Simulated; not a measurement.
# SnTe: a single point and what it writes

The system is SnTe, a database entry, slightly rescaled. Wanted, at the geometry given: whether it is a metal or has a gap, how the charge is shared and how far the cell is from equilibrium.

All numbers below are computed with an electronic-structure code (DFT, PBE, no spin polarisation, plane waves, PAW).

## (1) The system as given

Symmetry: Fm-3m, No. 225, cubic system. The conventional cell has a = 6.309 Å, b = 6.309 Å, c = 6.309 Å, α = 90.00°, β = 90.00°, γ = 90.00°. Te (site symmetry m-3m) is surrounded by 6 Sn at 3.15 Å. Sn (site symmetry m-3m) has 6 Te at 3.15 Å as nearest neighbours.

The coordinates stand in the input below.

It is a restart: the density comes from an earlier run on this cell.

## (2) The calculation

Input file input.yaml:

```yaml
crystal:
  lattice:
    - [0.0, 3.154254, 3.154254]
    - [3.154254, 0.0, 3.154254]
    - [3.154254, 3.154254, 0.0]
  atoms:
    - { symbol: Te, position: [0.5, 0.5, 0.5] }
    - { symbol: Sn, position: [0.0, 0.0, 0.0] }
  symmetry: { tolerance: 0.0003 }
kpoints:
  mp_grid: { grid: [9, 9, 9], shift: [0, 0, 0] }
  band_path:
    path:
      - [0.0, 0.0, 0.0]
      - [0.5, 0.0, 0.5]
      - [0.625, 0.25, 0.625]
      - [0.375, 0.375, 0.75]
      - [0.0, 0.0, 0.0]
      - [0.5, 0.5, 0.5]
      - [0.5, 0.25, 0.75]
      - [0.5, 0.0, 0.5]
    npoints: 8
magnetization:
  spin_polarized: false
scf:
  occupations: { method: fermi_dirac }
  lower_state_search: "off"
  max_iter: 200
hamiltonian:
  pseudopotentials: { kind: paw }
  xc: pbe
basis:
  ecutwfc: 420
  fft_grid_basis: typed
output:
  forces: true
  stress: true
  eigenvalues: true
  bader: true
  populations: true
  elf: true
  write_potential: true
  volumetric_format: npy
  dos:
    e_range: [-12, 8]
    de: 0.05
    projected: { site_lists: { Sn: [Sn], Te: [Te] } }
checkpoint:
  read: saved_state
```

What does the calculation give? Wanted: largest force; pressure; gap; Bader charges.

As calculated:

| quantity | value |
| --- | --- |
| largest force | 0.000 eV/Å |
| pressure | 2.1 GPa |
| formation energy (elements from separate runs) | -0.28 eV/atom |
| gap (mesh and path) | 0.09 eV, direct |
| Bader charges | Te -0.64, Sn +0.64 e |

There is a gap of 0.09 eV, direct at the points sampled; within 0.7 eV of the edges the states project mainly on Te p (53 %), Sn s (21 %) and Sn p (21 %) below and Sn p (75 %) above. The run has no spin-orbit coupling, which matters for the gap with elements this heavy. Sn loses most charge (+0.64 e on average) and Te gains most (-0.64 e). The pressure of 2.1 GPa says the cell is too small. Set against separate runs on the elements (Te trigonal tellurium, alpha-Sn (diamond)), it forms at -0.28 eV per atom, so it is bound against them, though other compounds may compete.

Measured gap of SnTe: 0.18 eV (direct; 300 K; a printed reference work, textbook). This calculation gives 0.09 eV (-52.2 %). The calculation is for zero temperature, without spin-orbit coupling, at a pressure of 2.1 GPa, and reads a Kohn-Sham gap on the points sampled.

Caveats: the mesh misses a band edge that the path finds.

**Sources of the measured values.**

From a printed reference work, textbook, for a bulk crystal of SnTe at 300 K: band gap 0.18 eV (direct).

Time and hardware: the run behind this (2 atoms in its input) took 11 s of wall time on one thread (processor not recorded). The program was a development build.
